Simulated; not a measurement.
# Germane (GeH4): how energies converge with the basis set

Aim: see how fast density functionals converge with the basis set for germane (GeH4).

Method: one geometry, several basis sets; program: unnamed code, Gaussian basis.

Levels to be run: PBE0-D4/def2-SVP; ωB97M-V/def2-SVP; PBE0-D4/def2-QZVPP; ωB97M-V/def2-QZVPP; the functionals' def2-TZVPP values are taken from earlier runs.

### 1 Structure used throughout

All runs share one geometry, relaxed beforehand with PBE0-D4 in a triple-zeta def2 set.

SMILES `[GeH4]`, 5 atoms, charge 0, spin multiplicity 1.

Atoms are counted from 1 here; the program's logs count them from 0.

Bond lengths: Ge1–H2 1.534 Å, Ge1–H3 1.534 Å, Ge1–H4 1.534 Å, Ge1–H5 1.534 Å. Angles: H2–Ge1–H3 109.5°, H2–Ge1–H4 109.5°, H2–Ge1–H5 109.5°, H3–Ge1–H4 109.5°, H3–Ge1–H5 109.5°, H4–Ge1–H5 109.5°.

### 2 PBE0-D4 in def2-SVP

File in.yaml:

```yaml
crystal:
  periodic: [false, false, false]
  atoms:
    - {symbol: Ge, position_ang: [0.000062, 0.000070, -0.000034]}
    - {symbol: H, position_ang: [1.148134, -0.756324, 0.680597]}
    - {symbol: H, position_ang: [-1.238820, -0.029976, 0.904175]}
    - {symbol: H, position_ang: [-0.329182, -0.669134, -1.340632]}
    - {symbol: H, position_ang: [0.419817, 1.455363, -0.244116]}
basis:
  gaussian: {orbitals: def2-SVP}
hamiltonian: {xc: pbe0, dispersion: d4}
output: {orbitals: {seedname: orbitals}}
```

After this run come: ωB97M-V in def2-SVP; PBE0-D4 in def2-QZVPP; ωB97M-V in def2-QZVPP.

**Question.** What will the summary of the whole plan be? Wanted: PBE0-D4: double and triple zeta above quadruple; ωB97M-V: double and triple zeta above quadruple.

As calculated:

```
                                       quantity          value
PBE0-D4: double and triple zeta above quadruple  8.42, 1.24 eV
ωB97M-V: double and triple zeta above quadruple  8.43, 1.22 eV
```

What this shows: For PBE0-D4 the step from double to triple zeta gains 7.18 eV and the next only 1.24 eV. Total energies overstate the basis error of differences, where much of it tends to cancel. The LUMO of ωB97M-V is positive and keeps falling with the basis (3.43 to 2.05 eV): an unbound level that the basis holds in place.

**Sources of the measured values.**

All the values below are taken from reference works and serve as general checks on a calculation rather than fine tests.

The Ge-H bond length of the tetrahedral molecule is given as 1.5251 Å, from infrared and Raman spectroscopy [2], and as 1.527 Å [1]. The two differ by about 0.002 Å, so either can serve as the reference for a computed geometry.

The fundamentals from vibrational spectroscopy are ν1 (a1) at 2106 cm⁻¹, ν2 (e) at 930.9 cm⁻¹, ν3 (t2) at 2113.6 cm⁻¹ and ν4 (t2) at 819.3 cm⁻¹ [3]. The antisymmetric stretch is also listed at 2114 cm⁻¹ [1]. In these older values the two stretches lie about 8 cm⁻¹ apart; later high-resolution work puts them closer still, within roughly 1 cm⁻¹, so their order is a poor test of a harmonic calculation. Against a static calculation, zero-point motion lengthens the bond by roughly 0.01 Å, and anharmonicity lowers the stretching fundamentals by roughly 80 cm⁻¹ from their harmonic values.

Soft X-ray absorption shows Ge 3p excitation lines at 124.7 and 129.7 eV [4]. These compare with energies of core-excited states, not with ground-state orbital energies.

The ⁷³Ge NMR shift is −283.7 ppm relative to Me4Ge [5], probably measured in the liquid or in solution rather than in the gas, so it is only a rough guide for the free molecule; a computed counterpart needs the shielding of both molecules at the same level of theory.

Two energies call for caution. The proton affinity, for formation of GeH5⁺, is 166.2 kcal/mol from work of 1980 [6]; it is tied to the scale of its time, and the later scale is higher. The first ionisation potential is listed as 11.33 eV [6], an old onset value well above the adiabatic threshold of about 10.5 eV from later photoionisation work, and it is not a sound reference for an adiabatic calculation.

Sources

[1] a printed reference work, on XH stretching frequencies of simple hydrides
[2] a printed reference work, on gas-phase molecular structures, bond lengths and angles
[3] a printed reference work, on vibrational frequencies of small polyatomic molecules
[4] a printed reference work, on synchrotron absorption and photoionization spectroscopy of molecules
[5] a printed reference work, on NMR chemical shifts of germanium, tin and lead
[6] a printed reference work, on gas-phase ion energetics and ionization potentials

Wall-clock times with 5 atoms in the input: PBE0-D4/def2-SVP single point, 0.6 s; PBE0-D4/def2-TZVPP single point, 0.7 s; wB97M-V/def2-SVP single point, 1.6 s; PBE0-D4/def2-QZVPP single point, 2.1 s; wB97M-V/def2-TZVPP single point, 2.8 s; wB97M-V/def2-QZVPP single point, 4.9 s. They ran on 2 threads (processor not recorded). This isn't a like-for-like benchmark. The program was a development build.
